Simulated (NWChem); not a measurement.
# C2H6S (dimethyl sulfide) at PBE/plane waves (core potential, boundary aperiodic)

Aim: the energy difference between two shapes of C2H6S (dimethyl sulfide) at PBE/plane waves (core potential, boundary aperiodic), from 2 runs. 

Program for the calculation: NWChem 7.3.0.

**Experimental background.**

Ionisation of the gas-phase molecule gives a first ionisation potential of 8.685 ± 0.005 eV in one reference work [1] and 8.70 eV in another [2]. For electron attachment, a compiled electron affinity of −3.30 eV [2] places the anion above the neutral molecule.

Dipole measurements are represented by two compiled moments, 1.554 D [3] and 1.50 D [4]. The lower one is an older value, and later measurements support the higher.

Structural work gives a C–S–C angle of 99.0° [6], as quoted in a reference work on molecular geometry.

Proton NMR places the methyl resonance at 2.1 ppm [7], also a compiled value. Tabled shifts of this kind are normally measured in solution, so it should be compared with a calculation for the isolated molecule only with care.

Thermochemistry gives a standard enthalpy of formation of −37.24 kJ/mol for the gas [5]. To compare it with a static calculation by way of the atomisation energy, the molecule's zero-point energy has to be included; this lowers the atomisation energy by roughly 2 eV.

Gas-phase protonation at sulfur gives a proton affinity of 839.7 kJ/mol, compiled from work of 1980 [8]. This rests on an old scale, and the modern evaluated value is about 9 kJ/mol lower. Zero-point motion of the added proton also puts the proton affinity below the static protonation energy, by roughly 25 kJ/mol.

All these values are taken from reference works.

Sources

[1] a printed reference work, on ionization potentials of molecular species
[2] a printed reference work, on absolute electronegativity and hardness of atoms and ligands
[3] a printed reference work, on physical properties of adsorbate gases and vapors
[4] a printed reference work, on electric dipole moments of carbon-containing molecules
[5] a printed reference work, on thermodynamic data of sulfur compounds
[6] a printed reference work, on molecular geometry and bond angles from electron pair domains
[7] a printed reference work, on proton NMR shifts, units and azeotrope tables
[8] a printed reference work, on basicity and complexation of saturated heterocycles

This is context; the session makes no direct comparison.

## 1. The structure to begin with

C2H6S: 9 atoms, total charge 0, spin state singlet. As SMILES, `CSC`. The coordinates come from a PBE0-D4/def2-TZVP relaxation.

Bond lengths: C1–S2 1.795 Å, S2–C3 1.795 Å, C1–H4 1.092 Å, C1–H5 1.090 Å, C1–H6 1.092 Å, C3–H7 1.092 Å, C3–H8 1.090 Å, C3–H9 1.092 Å. Some angles: C1–S2–C3 99.4°, S2–C1–H4 111.2°, S2–C1–H5 107.2°, S2–C1–H6 111.2°, S2–C3–H7 111.2°, S2–C3–H8 107.2°, S2–C3–H9 111.2°, H4–C1–H5 108.7°, H4–C1–H6 109.7°, H5–C1–H6 108.7°.

## 2. Energy and gradient at PBE/plane waves (core potential, boundary aperiodic)

calc.nw

```
START calc
memory stack 880 mb heap 220 mb global 1100 mb
charge 0
GEOMETRY noautosym noautoz
C     -0.474900     1.046900    -0.732500
S      0.826500    -0.185400    -0.836000
C      0.522600    -1.063400     0.700100
H     -1.461300     0.579200    -0.706700
H     -0.404700     1.666000    -1.627400
H     -0.347400     1.684100     0.145100
H     -0.474300    -1.508800     0.710500
H      1.262800    -1.861300     0.767400
H      0.639300    -0.403800     1.562500
END
NWPW
simulation_cell
  sc 19
  boundary_conditions aperiodic
end
cutoff 25
xc pbe96
cg
END
TASK pspw gradient
```

Launch:

```sh
nwchem calc.nw > calc.out
```

The program printed:

```text
[...]
 Warning - K.S. orbitals are not orthonormal. Applying Gram-Schmidt orthonormalization.
         - exact norm=0.100000E+02 norm=0.663679E+01 corrected norm=0.100000E+02 (error=0.336321E+01)
[...]
 Total PSPW energy     :  -0.2485632816E+02
[...]
 Error reading psi - bad grid
[...]
 Total PSPW energy     :  -0.2518866179E+02
[...]
 Error reading psi - bad grid
 nfft :                   50                   50                   50
[...]
 Error reading psi - bad grid
 nfft :                   50                   50                   50
[...]
 Error reading psi - bad grid
[...]
 Total PSPW energy     :  -0.2520041386E+02
[...]
```

It took 33 s on 1 thread of Intel Xeon 6975P-C (Granite Rapids), shared host; peak memory 0.41 GiB.

## 3. The distorted shape at the same level

c2h6s.nw

```
start c2h6s
title "C2H6S"
memory stack 880 mb heap 220 mb global 1100 mb

geometry units au noautosym noautoz
   C   -0.90518826   1.99863671  -1.35598243
   S    1.55181097  -0.30571044  -1.58772143
   C    0.91795336  -1.98602468   1.32022692
   H   -2.76192355   1.03759003  -1.28413882
   H   -0.72674520   3.12731721  -2.98739811
   H   -0.61403438   3.21586978   0.26146251
   H   -0.89418628  -2.86516118   1.36616049
   H    2.36532673  -3.45211011   1.44481845
   H    1.23375116  -0.74271906   2.91351738
end

nwpw
   simulation_cell
     sc 19
     boundary_conditions aperiodic
   end
   cutoff 25
   xc pbe96
   cg
end

task pspw gradient
```

Launch:

```sh
nwchem c2h6s.nw > c2h6s.out
```

The program printed:

```text
[...]
 Warning - K.S. orbitals are not orthonormal. Applying Gram-Schmidt orthonormalization.
         - exact norm=0.100000E+02 norm=0.663679E+01 corrected norm=0.100000E+02 (error=0.336321E+01)
[...]
 Total PSPW energy     :  -0.2485294245E+02
[...]
 Error reading psi - bad grid
[...]
 Total PSPW energy     :  -0.2518675913E+02
[...]
 Error reading psi - bad grid
 nfft :                   50                   50                   50
[...]
 Error reading psi - bad grid
 nfft :                   50                   50                   50
[...]
 Error reading psi - bad grid
[...]
 Total PSPW energy     :  -0.2519849287E+02
[...]
```

It took 34 s on 1 thread of Intel Xeon 6975P-C (Granite Rapids), shared host; peak memory 0.41 GiB.

## 4. Outcome

Level: PBE/plane waves (core potential, boundary aperiodic).

| quantity | value |
| --- | --- |
| first shape: total energy | -25.20041 Eh |
| first shape: dipole moment | 1.52 D |
| first shape: HOMO energy | -5.15 eV |
| distorted shape: total energy | -25.19849 Eh |
| distorted shape: dipole moment | 1.51 D |
| distorted shape: HOMO energy | -5.15 eV |
| energy change with the atoms displaced | 0.052 eV |

What this shows: With the atoms displaced the energy rises by 0.05 eV (1.2 kcal/mol). The first shape isn't relaxed at this level, so the change isn't measured from a minimum.
